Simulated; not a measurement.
**MnS (F-43m): seeking the equilibrium cell**

Method: DFT PBE, scalar-relativistic, plane waves, PAW.

## Step 1: The structure to begin with

Symmetry: F-43m, No. 216, cubic system. Conventional cell: a = 5.600 Å, b = 5.600 Å, c = 5.600 Å, α = 90.00°, β = 90.00°, γ = 90.00°. Mn (site symmetry -43m) has 4 S at 2.42 Å as nearest neighbours. Around S (site symmetry -43m) lie 4 Mn at 2.42 Å.

Structure file:

```
CELL_PARAMETERS angstrom
0.00000 2.80000 2.80000
2.80000 0.00000 2.80000
2.80000 2.80000 0.00000
ATOMIC_POSITIONS crystal
Mn 0.00000 0.00000 0.00000
S 0.25000 0.25000 0.25000
```

Starting moments: Mn 5.00 μB.

## Step 2: First run, at the start cell

Input file input.yaml:

```yaml
crystal:
  lattice:
    - [0.0, 2.8, 2.8]
    - [2.8, 0.0, 2.8]
    - [2.8, 2.8, 0.0]
  atoms:
    - { symbol: Mn, position: [0.0, 0.0, 0.0], spin: 5.0 }
    - { symbol: S, position: [0.25, 0.25, 0.25] }
basis:
  ecutwfc: 420
  ecutrho_ratio: 4
kpoints:
  mp_grid: { grid: [10, 10, 10] }
hamiltonian:
  xc: pbe
scf:
  occupations: { method: gaussian, width: 0.05 }
output:
  forces: true
  stress: true
  eigenvalues: true
  populations: true
magnetization:
  spin_polarized: true
```

On the command line:

```console
> dft run input.yaml --threads 2 --pin off --max-ram 5120MiB --backend cpu --events-out ev --progress --plain --runs-dir out
```

Q: Estimate wall time and peak memory on 2 threads of AMD EPYC (Zen 3), shared host.

About 22 s, with a peak of 0.4 GiB.
